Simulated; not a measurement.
# One shape, several levels: doublet NaLi+

We compute a comparison of 6 runs (U-wB97X/STO-3G, UBLYP/STO-3G, UMP2/STO-3G, UBCCD(T)/STO-3G, UCCSDT/STO-3G, UCCSD(T)/STO-3G) of doublet NaLi+. 

The results are computed with an electronic-structure code.

24 further runs of the same task are left out: 24 set aside as unsound or not needed.

**Experimental background.**

LiNa, the free gas-phase molecule: measured properties

Q: How long is the bond?
A: A compiled Li–Na distance is 2.885 Å [7]. Another reference work gives rₑ = 2.81 Å for the X ¹Σ⁺ ground state [6], an old value that is too short beside the usual 2.89 Å. Its rotational constant, Bₑ = 0.396 cm⁻¹ [6], corresponds to the same short bond and is likewise doubtful; the usual value is near 0.376 cm⁻¹.

Q: What is the vibrational frequency?
A: The compiled spectroscopic ωₑ of the ground state is 257.0 cm⁻¹ [6]. This is already a harmonic constant, so it can be set beside a calculated harmonic frequency without an anharmonic correction.

Q: How strongly is the molecule bound?
A: Compiled energies for dissociation are 0.91 eV [2][3] and 86.6 ± 6.3 kJ/mol [4], which agree within the stated uncertainty. The 0.91 eV figure is an older one, slightly above the modern zero-kelvin value. Zero-point energy puts a zero-kelvin dissociation energy about 0.016 eV below the calculated well depth; at room temperature, to which the value in [2] refers, thermal terms of about 0.03 eV act the other way.

Q: What energy is needed to ionise it?
A: The compiled first ionisation energy is 5.05 ± 0.04 eV [1].

Q: What are its electric properties?
A: The compiled dipole moment is 0.463 D [5]. The average ground-state polarizability is 40 × 10⁻²⁴ cm³ [8], an old value better suited to a general check than to a fine test.

Sources

[1] a printed reference work, on gas-phase ionization energies and ion heats of formation
[2] a printed reference work, on covalent bonding in s-state diatomic molecules
[3] a printed reference work, on covalent bonding in simple diatomic molecules
[4] a printed reference work, on dissociation energies of small intermetallic molecules
[5] a printed reference work, on electric dipole moments of small molecules
[6] a printed reference work, on spectroscopic constants of diatomic molecules
[7] a printed reference work, on bond lengths in diatomic and molecular halides and metals
[8] a printed reference work, on average electric dipole polarizabilities of molecules

The runs below aren't set against these values.

### Step 1. The structure to begin with

NaLi+: 2 atoms, total charge +1, spin state doublet. SMILES of the parent species: `[Li][Na]`. The bond length is the one measured for the parent species. That shape belongs to the parent species and isn't relaxed for this state.

Bond lengths: Li1–Na2 2.810 Å.

### Step 2. The energy at U-wB97X/STO-3G (run 1)

The input, input.yaml:

```yaml
crystal:
  periodic: [false, false, false]
  atoms:
    - {symbol: Li, position_ang: [0.000000, 0.000000, 0.000000]}
    - {symbol: Na, position_ang: [0.000000, 0.000000, 2.810000]}
basis:
  gaussian:
    orbitals: STO-3G
total_charge: 1
magnetization:
  spin_polarized: true
  initial_magnetization: 1
hamiltonian:
  xc: {name: wB97X}
accuracy: high
```

Launch:

```
$ dft run input.yaml --threads 1 --pin off --max-ram 2610MiB --events-out events.jsonl --progress --plain --runs-dir runs
```

Output:

```text
Warning: RAYON_NUM_THREADS=1 ignored (pool sized by the plan → 1); use --threads N
Functional definition: wB97X
  name "wB97X"
  parameter omega = 0.3/bohr
  parameter cx = 0.157706
  parameter cx1 = 0.726479
  parameter cx2 = 1.04760
  parameter cx3 = -5.70635
  parameter cx4 = 13.2794
  parameter css1 = -4.33879
  parameter css2 = 18.2308
  parameter css3 = -31.7430
  parameter css4 = 17.2901
  parameter cos1 = 2.37031
  parameter cos2 = -11.3995
  parameter cos3 = 6.58405
  parameter cos4 = -3.78132
  exchange = spin_sum(e_x_unif_sr(omega)*poly(b97_u_x, 1 - cx, cx1, cx2, cx3, cx4)) + cx*exact_x_sr(omega)
      + exact_x_lr(omega)
  correlation = spin_sum(e_c_pw_same_spin*poly(b97_u_same, 1, css1, css2, css3, css4))
      + integral(e_c_pw_opposite_spin*poly(b97_u_opposite, 1, cos1, cos2, cos3, cos4))
218 factors; integrals over basis functions are off by at most 3.1e-9 eV
134 factors; integrals over basis functions are off by at most 1.3e-9 eV
mean field evaluation 1: about -4558.3698 eV, gradient 4.7e0 eV
mean field evaluation 2: about -4558.6290 eV, gradient 2.1e0 eV
mean field evaluation 4: about -4558.7411 eV, gradient 2.8e-1 eV
mean field evaluation 8: about -4558.7475 eV, gradient 4.3e-3 eV
mean field evaluation 16: about -4558.7475 eV, gradient 3.7e-7 eV
mean field -4558.74751764 eV, -167.5308812431 hartree, gradient 2.5e-8 eV, S^2 0.750014; 0 other end points of the search recorded, 0 dependent functions left out
reference -4558.74751816 eV, -167.5308812622 hartree; 7, 6 occupied and 7, 8 virtual orbitals, 218 factors
Total energy: -4558.74751816 eV, -167.5308812622 hartree
```

Run time: 11 s. Hardware: 1 thread of Arm Neoverse V1, shared host; peak memory 0.47 GiB.

### Step 3. The energy at UBLYP/STO-3G (run 2)

The input, job.yaml:

```yaml
crystal:
  periodic: [false, false, false]
  atoms:
    - {symbol: Li, position_ang: [0.000000, 0.000000, 0.000000]}
    - {symbol: Na, position_ang: [0.000000, 0.000000, 2.810000]}
basis:
  gaussian: {orbitals: STO-3G}
accuracy: high
total_charge: 1
hamiltonian: {xc: {name: BLYP}}
magnetization: {spin_polarized: true, initial_magnetization: 1}
```

Launch:

```
$ dft run job.yaml --threads 1 --pin off --max-ram 2610MiB --events-out events.jsonl --progress --plain --runs-dir runs
```

Output:

```text
Warning: RAYON_NUM_THREADS=1 ignored (pool sized by the plan → 1); use --threads N
Functional definition: BLYP
  name "BLYP"
  parameter beta = 0.0042
  parameter a = 0.04918
  parameter b = 0.132
  parameter c = 0.2533
  parameter d = 0.349
  exchange = b88_x(beta = beta)
  correlation = lyp_c(a = a, b = b, c = c, d = d)
218 factors; integrals over basis functions are off by at most 3.1e-9 eV
mean field evaluation 1: about -4558.0440 eV, gradient 4.5e0 eV
mean field evaluation 2: about -4558.1225 eV, gradient 3.8e0 eV
mean field evaluation 4: about -4558.1747 eV, gradient 1.1e-1 eV
mean field evaluation 8: about -4558.1702 eV, gradient 6.7e-4 eV
mean field -4558.17024824 eV, -167.5096669842 hartree, gradient 6.8e-8 eV, S^2 0.750006; 0 other end points of the search recorded, 0 dependent functions left out
reference -4558.17028832 eV, -167.5096684570 hartree; 7, 6 occupied and 7, 8 virtual orbitals, 218 factors
Total energy: -4558.17028832 eV, -167.5096684570 hartree
```

Wall time 1.4 s (1 thread of Arm Neoverse V1, shared host); peak memory 0.14 GiB.

Runs 3 to 5 aren't shown in full; the table further down has their settings and results.

### Step 4. A single-point energy at UCCSD(T)/STO-3G (run 6)

The input, job.yaml:

```yaml
basis:
  gaussian: {orbitals: STO-3G}
crystal:
  periodic: [false, false, false]
  atoms:
    - symbol: Li
      position_ang: [0.000000, 0.000000, 0.000000]
    - symbol: Na
      position_ang: [0.000000, 0.000000, 2.810000]
total_charge: 1
magnetization: {spin_polarized: true, initial_magnetization: 1}
correlation: {method: ccsd_t, frozen_orbitals: {Li: 0, Na: 1}}
accuracy: high
scf: {omitted_lower_state_checks: [cluster_reference, increment]}
```

Launch:

```
$ dft run job.yaml --threads 1 --pin off --max-ram 2610MiB --events-out events.jsonl --progress --plain --runs-dir runs
```

Output:

```text
Warning: RAYON_NUM_THREADS=1 ignored (pool sized by the plan → 1); use --threads N
[... 11 lines left out ...]
1 core orbitals not correlated: weight in the atoms' cores, before any rotation towards them, 1.000 or more for the frozen orbitals, at most 0.000 for the correlated occupied ones
[... 18 lines left out ...]
Total energy: -4548.80944950 eV, -167.1656639753 hartree
Checks for a lower state left out: cluster_reference, increment
```

Wall time 0.32 s (1 thread of Arm Neoverse V1, shared host).

### Step 5. Overview of the runs

```
run            level  frozen core orbitals  energy (Eh)   ⟨S²⟩  wall time
  1   U-wB97X/STO-3G                     –  -167.530881  0.750       11 s
  2     UBLYP/STO-3G                     –  -167.509668  0.750      1.4 s
  3      UMP2/STO-3G                     1  -167.162807  0.750     0.08 s
  4  UBCCD(T)/STO-3G                     1  -167.165697  0.750     0.44 s
  5    UCCSDT/STO-3G                     1  -167.165670  0.750      1.4 s
  6  UCCSD(T)/STO-3G                     1  -167.165664  0.750     0.32 s
```

### Step 6. Summary of results

```
                                         quantity          value
                              run 6: total energy  -167.16566 Eh
run 6: correlation energy (1 core orbital frozen)      -42.5 mEh
                            run 6: (T) correction      -1.68 mEh
         run 6: ⟨S²⟩ of the reference determinant          0.750
                             run 6: T1 diagnostic          0.005
```

In words: Totals of different functionals can't be ranked against each other. In runs 1, 2, 3, 4, 5, 6 the basis is minimal, so the values are rough. All runs together took 14 s, the longest 11 s.
